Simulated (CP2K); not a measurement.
**Pade/SZV-MOLOPT-SR-GTH (core potential) run of HI (hydrogen iodide)**

What is the vertical electron affinity of HI (hydrogen iodide) at Pade/SZV-MOLOPT-SR-GTH (core potential)? 

Program for the calculation: CP2K 2026.2.

1 further run of the same task is left out (it didn't finish).

**Experimental background.**

Hydrogen iodide is a heteronuclear diatomic molecule, described here as a gas by values taken from reference works.

The equilibrium H–I distance from microwave spectroscopy is $1.6090$ Å [9]. Other compilations give $1.608$ Å for the vapour [8] and $1.61$ Å, the latter resting mainly on molecular spectroscopy [7].

Infrared spectroscopy of the vapour places the H–I stretch at $2230\ \mathrm{cm^{-1}}$ [8]. The harmonic stretching constant, from a compilation of 1950, is $2309.53\ \mathrm{cm^{-1}}$ [15]. These are different quantities: anharmonicity puts the observed transition about $80\ \mathrm{cm^{-1}}$ below the harmonic constant, and it is the latter that corresponds to a frequency obtained from the curvature of the potential at its minimum.

For dissociation into gaseous hydrogen and iodine atoms at $298$ K, compiled thermochemical data give $71.3\ \mathrm{kcal\,mol^{-1}}$ [1]. A bond enthalpy at the same temperature, compiled from spectroscopic or mass-spectrometric work, is $71.4 \pm 0.2\ \mathrm{kcal\,mol^{-1}}$ [2], and a further tabulated bond energy is $70.5\ \mathrm{kcal\,mol^{-1}}$ [3]. Relative to a static well depth computed without spin–orbit coupling, the dissociation enthalpy at $298$ K is lowered by roughly $7\ \mathrm{kcal\,mol^{-1}}$ through the spin–orbit stabilisation of the free iodine atom and by roughly $3\ \mathrm{kcal\,mol^{-1}}$ through zero-point motion, while thermal terms raise it by roughly $1\ \mathrm{kcal\,mol^{-1}}$.

The enthalpy of formation of the gas from the elements, with solid iodine as the reference state, is positive. Values at $298$ K are $25.94\ \mathrm{kJ\,mol^{-1}}$ [4] and $25.9\ \mathrm{kJ\,mol^{-1}}$ [5]; another compilation gives a standard value of $26.50 \pm 0.1\ \mathrm{kJ\,mol^{-1}}$ [6]. The difference of about $0.6\ \mathrm{kJ\,mol^{-1}}$ exceeds the uncertainty quoted with the last figure, which is the one to prefer; the two lower values are outdated.

The electric dipole moment is small, with listed magnitudes of $0.45$ D [10] and $0.44$ D [12]. A value in SI units, $1.47 \times 10^{-30}\ \mathrm{C\,m}$ [11], also corresponds to $0.44$ D.

The mean polarisability, expressed as a volume, is $5.45$ Å$^3$ in one compilation [11] and $5.40$ Å$^3$ in an older one [13]. Molar refraction gives $5.12$ Å$^3$ [14], an older value that is somewhat low.

In the deuterated molecule DI, the nuclear quadrupole coupling of $^{127}\mathrm{I}$ has an absolute value of $1823$ MHz [16].

Sources

[1] a printed reference work, on bond dissociation energies of gaseous molecules
[2] a printed reference work, on ionic radii and diatomic bond strengths tables
[3] a printed reference work, on bond properties of heteronuclear diatomic molecules
[4] a printed reference work, on standard thermodynamic data of elements and compounds
[5] a printed reference work, on standard enthalpies of formation of common compounds
[6] a printed reference work, on standard thermodynamic data of inorganic substances
[7] a printed reference work, on bond energies and bond lengths of simple molecules
[8] a printed reference work, on XH stretching frequencies of simple hydrides
[9] a printed reference work, on bond lengths and angles of gas-phase inorganic molecules
[10] a printed reference work, on molecular shape, bond polarity and dipole moments
[11] a printed reference work, on molecular dipole moments, polarizabilities and electron affinities
[12] a printed reference work, on bond lengths and dipole moments of small molecules
[13] a printed reference work, on heats of formation and intermolecular forces of molecules
[14] a printed reference work, on dipole moments and polarizabilities of small molecules
[15] a printed reference work, on vibrational spectra and constants of diatomic molecules
[16] a printed reference work, on nuclear quadrupole coupling in diatomic halides

This is context; the session makes no direct comparison.

### 1 The system as given

HI: 2 atoms, total charge 0, spin state singlet. As SMILES, `I`. Geometry: relaxed at PBE0-D4/def2-TZVP.

Bond lengths: I1–H2 1.610 Å.

### 2 A single-point energy at Pade/SZV-MOLOPT-SR-GTH (core potential)

Contents of molecule.xyz:

```xyz
2

I     -0.683900     0.245800    -0.346200
H      0.683900    -0.245800     0.346200
```

Contents of gas.inp:

```
&GLOBAL
 PROJECT_NAME gas
 RUN_TYPE ENERGY
 PRINT_LEVEL MEDIUM
&END GLOBAL

&FORCE_EVAL
 METHOD QUICKSTEP
 &DFT
  BASIS_SET_FILE_NAME BASIS_MOLOPT
  POTENTIAL_FILE_NAME GTH_POTENTIALS
  &QS
   METHOD GPW
   EPS_DEFAULT 1.0E-10
  &END QS
  # plane-wave cutoff in Ry
  &MGRID
   CUTOFF 400
   REL_CUTOFF 50
   NGRIDS 4
  &END MGRID
  &POISSON
   PERIODIC NONE
   POISSON_SOLVER WAVELET
  &END POISSON
  # SCF settings
  &SCF
   SCF_GUESS ATOMIC
   EPS_SCF 1.0E-06
   MAX_SCF 150
   ADDED_MOS 5
   &DIAGONALIZATION
    ALGORITHM STANDARD
   &END DIAGONALIZATION
   &MIXING
    METHOD DIRECT_P_MIXING
    ALPHA 0.4
   &END MIXING
  &END SCF
  # functional
  &XC
   &XC_FUNCTIONAL PADE
   &END XC_FUNCTIONAL
  &END XC
  # extra output
  &PRINT
   &MOMENTS
    PERIODIC F
    REFERENCE COM
    MAX_MOMENT 1
   &END MOMENTS
   &MO ON
    ENERGIES T
    OCCUPATION_NUMBERS T
    NDIGITS 6
    &EACH
     QS_SCF 0
    &END EACH
    ADD_LAST NUMERIC
   &END MO
   &HIRSHFELD OFF
   &END HIRSHFELD
  &END PRINT
 &END DFT
 &SUBSYS
  &CELL
   ABC 11.4 11.4 11.4
   PERIODIC NONE
  &END CELL
  &TOPOLOGY
   COORD_FILE_NAME molecule.xyz
   COORD_FILE_FORMAT XYZ
   &CENTER_COORDINATES
   &END CENTER_COORDINATES
  &END TOPOLOGY
  &KIND I
   BASIS_SET SZV-MOLOPT-SR-GTH-q7
   POTENTIAL GTH-PADE-q7
  &END KIND
  &KIND H
   BASIS_SET SZV-MOLOPT-SR-GTH-q1
   POTENTIAL GTH-PADE-q1
  &END KIND
 &END SUBSYS
&END FORCE_EVAL
```

Started as:

```console
$ OMP_NUM_THREADS=1 cp2k.psmp gas.inp > gas.out
```

The program printed:

```text
CP2K| version string:                                       CP2K version 2026.2
 CP2K| Input file name                                                   gas.inp

 GLOBAL| Basis set file name                                        BASIS_MOLOPT
 GLOBAL| Potential file name                                      GTH_POTENTIALS
 GLOBAL| Coordinate file name                                       molecule.xyz
 GLOBAL| Method name                                                        CP2K
 GLOBAL| Project name                                                        gas
 GLOBAL| Run type                                                         ENERGY
 GLOBAL| FFT library                                                       FFTW3
 GLOBAL| Diagonalization library                                       ScaLAPACK
 GLOBAL| Global print level                                               MEDIUM
 GLOBAL| Total number of message passing processes                             1
 GLOBAL| Number of threads for this process                                    1
 GLOBAL| CPU model name                          AMD EPYC 9R45 96-Core Processor

 CELL| Volume [angstrom^3]:                                          1481.544000
 CELL| Vector a [angstrom]:      11.400     0.000     0.000   |a| =    11.400000
 CELL| Vector b [angstrom]:       0.000    11.400     0.000   |b| =    11.400000
 CELL| Vector c [angstrom]:       0.000     0.000    11.400   |c| =    11.400000
 CELL| Angle (b,c), alpha [degree]:                                    90.000000
 CELL| Angle (a,c), beta  [degree]:                                    90.000000
 CELL| Angle (a,b), gamma [degree]:                                    90.000000
 CELL| Numerically orthorhombic:                                             YES
 CELL| Periodicity                                                          NONE

 GENERATE|  Preliminary Number of Bonds generated:                             0
 GENERATE|  Achieved consistency in connectivity generation.

 *** WARNING in qs_environment.F:2210 :: More added MOs requested than     ***
 *** available. The full set of unoccupied MOs will be used. Use           ***
 *** 'ADDED_MOS -1' to always use all available MOs and to get rid of this ***
 *** warning.                                                              ***

 DFT| Spin restricted Kohn-Sham (RKS) calculation                            RKS
 DFT| Multiplicity                                                             1
 DFT| Number of spin states                                                    1
 DFT| Charge                                                                   0
 DFT| Self-interaction correction (SIC)                                       NO
 DFT| Cutoffs: density                                              1.000000E-10
 DFT|          gradient                                             1.000000E-10
 DFT|          tau                                                  1.000000E-10
 DFT|          cutoff_smoothing_range                               0.000000E+00
 DFT| XC density smoothing                                                  NONE
 DFT| XC derivatives                                                          PW

 FUNCTIONAL| PADE:

[... 133 lines left out ...]
 SCF WAVEFUNCTION OPTIMIZATION

  Step     Update method      Time    Convergence         Total energy    Change
  ------------------------------------------------------------------------------
     1 P_Mix/Diag. 0.40E+00    1.3     0.66830354       -11.9486717104 -1.19E+01
     2 P_Mix/Diag. 0.40E+00    0.9     0.36098827       -11.9966480813 -4.80E-02
     3 P_Mix/Diag. 0.40E+00    0.9     0.22618997       -12.0222427378 -2.56E-02
     4 P_Mix/Diag. 0.40E+00    0.9     0.14191497       -12.0370189770 -1.48E-02
     5 P_Mix/Diag. 0.40E+00    0.9     0.08667099       -12.0457032806 -8.68E-03
     6 DIIS/Diag.  0.17E-03    0.9     0.05244621       -12.0508501636 -5.15E-03
     7 DIIS/Diag.  0.11E-04    0.9     0.00002228       -12.0584817448 -7.63E-03
     8 DIIS/Diag.  0.14E-04    0.9     0.00001547       -12.0584817447  2.03E-11
     9 DIIS/Diag.  0.33E-05    0.9     0.00000293       -12.0584817448 -5.40E-11
    10 DIIS/Diag.  0.78E-07    0.9     0.00000010       -12.0584817448 -3.13E-12

  *** SCF run converged in    10 steps ***

  Electronic density on regular grids:         -7.9999999998        0.0000000002
  Core density on regular grids:                7.9999999984       -0.0000000016
  Total charge density on r-space grids:       -0.0000000015
  Total charge density g-space grids:          -0.0000000015

  Overlap energy of the core charge distribution:               0.00000071685059
  Self energy of the core charge distribution:                -26.09376823908373
  Core Hamiltonian energy:                                      5.46204372830040
  Hartree energy:                                              11.11862481412792
  Exchange-correlation energy:                                 -2.54538276499968

  Total energy:                                               -12.05848174480451

 MO| EIGENVALUES AND OCCUPATION NUMBERS
 MO|
 MO|  Index      Eigenvalue [a.u.]        Eigenvalue [eV]             Occupation
 MO|      1              -0.649858             -17.683540               2.000000
 MO|      2              -0.364743              -9.925160               2.000000
 MO|      3              -0.230479              -6.271641               2.000000
 MO|      4              -0.230479              -6.271641               2.000000
 MO|      5               0.056608               1.540394               0.000000
 MO| Sum:                                                               8.000000
 MO| E(Fermi):           -0.230479 a.u.         -6.271641 eV
 MO| Band gap:            0.287087 a.u.          7.812035 eV

 !-----------------------------------------------------------------------------!
                     Mulliken Population Analysis

 #  Atom  Element  Kind  Atomic population                           Net charge
       1     I        1          7.151827                             -0.151827
       2     H        2          0.848173                              0.151827
 # Total charge                              8.000000                  0.000000

 !-----------------------------------------------------------------------------!

 ELECTRIC/MAGNETIC MOMENTS
  Reference Point [Bohr]              9.49942302     11.22861328     10.12752623
  Charges
    Electronic=     -8.00000000    Core=     8.00000000    Total=     0.00000000
  Dipoles are based on the traditional operator.
  Dipole moment [Debye]
    X=  0.1261458E+01 Y= -0.4533797E+00 Z=  0.6385681E+00  Total=      1.4847890

 ENERGY| Total FORCE_EVAL ( QS ) energy [hartree]            -12.058481744804510

 MEMORY| Estimated peak process memory [MiB]                                 943

 -------------------------------------------------------------------------------
 ----                             MULTIGRID INFO                            ----
 -------------------------------------------------------------------------------
 count for grid        1:            258          cutoff [a.u.]          200.00
 count for grid        2:            431          cutoff [a.u.]           66.67
 count for grid        3:            232          cutoff [a.u.]           22.22
 count for grid        4:            114          cutoff [a.u.]            7.41
 total gridlevel count  :           1035

 -------------------------------------------------------------------------------
 -                                                                             -
 -                                T I M I N G                                  -
 -                                                                             -
 -------------------------------------------------------------------------------
 SUBROUTINE                       CALLS  ASD         SELF TIME        TOTAL TIME
                                MAXIMUM       AVERAGE  MAXIMUM  AVERAGE  MAXIMUM
 CP2K                                 1  1.0    0.085    0.085   10.405   10.405
 qs_energies                          1  2.0    0.000    0.000    9.824    9.824
 scf_env_do_scf                       1  3.0    0.000    0.000    9.458    9.458
 scf_env_do_scf_inner_loop           10  4.0    0.001    0.001    9.458    9.458
 qs_ks_update_qs_env                 10  5.0    0.000    0.000    7.687    7.687
 rebuild_ks_matrix                   10  6.0    0.000    0.000    7.687    7.687
 qs_ks_build_kohn_sham_matrix        10  7.0    0.001    0.001    7.687    7.687
 pw_poisson_solve                    10  8.0    0.490    0.490    5.564    5.564
 fft_wrap_pw1pw2                    126  9.1    0.002    0.002    5.017    5.017
 fft_wrap_pw1pw2_200                 63  9.8    0.711    0.711    4.826    4.826
 ps_wavelet_solve                    10  9.0    2.231    2.231    2.282    2.282
 qs_rho_update_rho_low               11  5.0    0.000    0.000    1.984    1.984
 calculate_rho_elec                  11  6.0    0.067    0.067    1.984    1.984
 fft3d_s                            127 11.0    1.891    1.891    1.904    1.904
 density_rs2pw                       11  7.0    0.000    0.000    1.873    1.873
 -------------------------------------------------------------------------------

 -------------------------------------------------------------------------------
```

Run time: 11 s. Hardware: 1 thread of AMD EPYC 9R45 (Zen 5), shared host; peak memory 1 GiB.

(Part 1 of 2 ends here.)
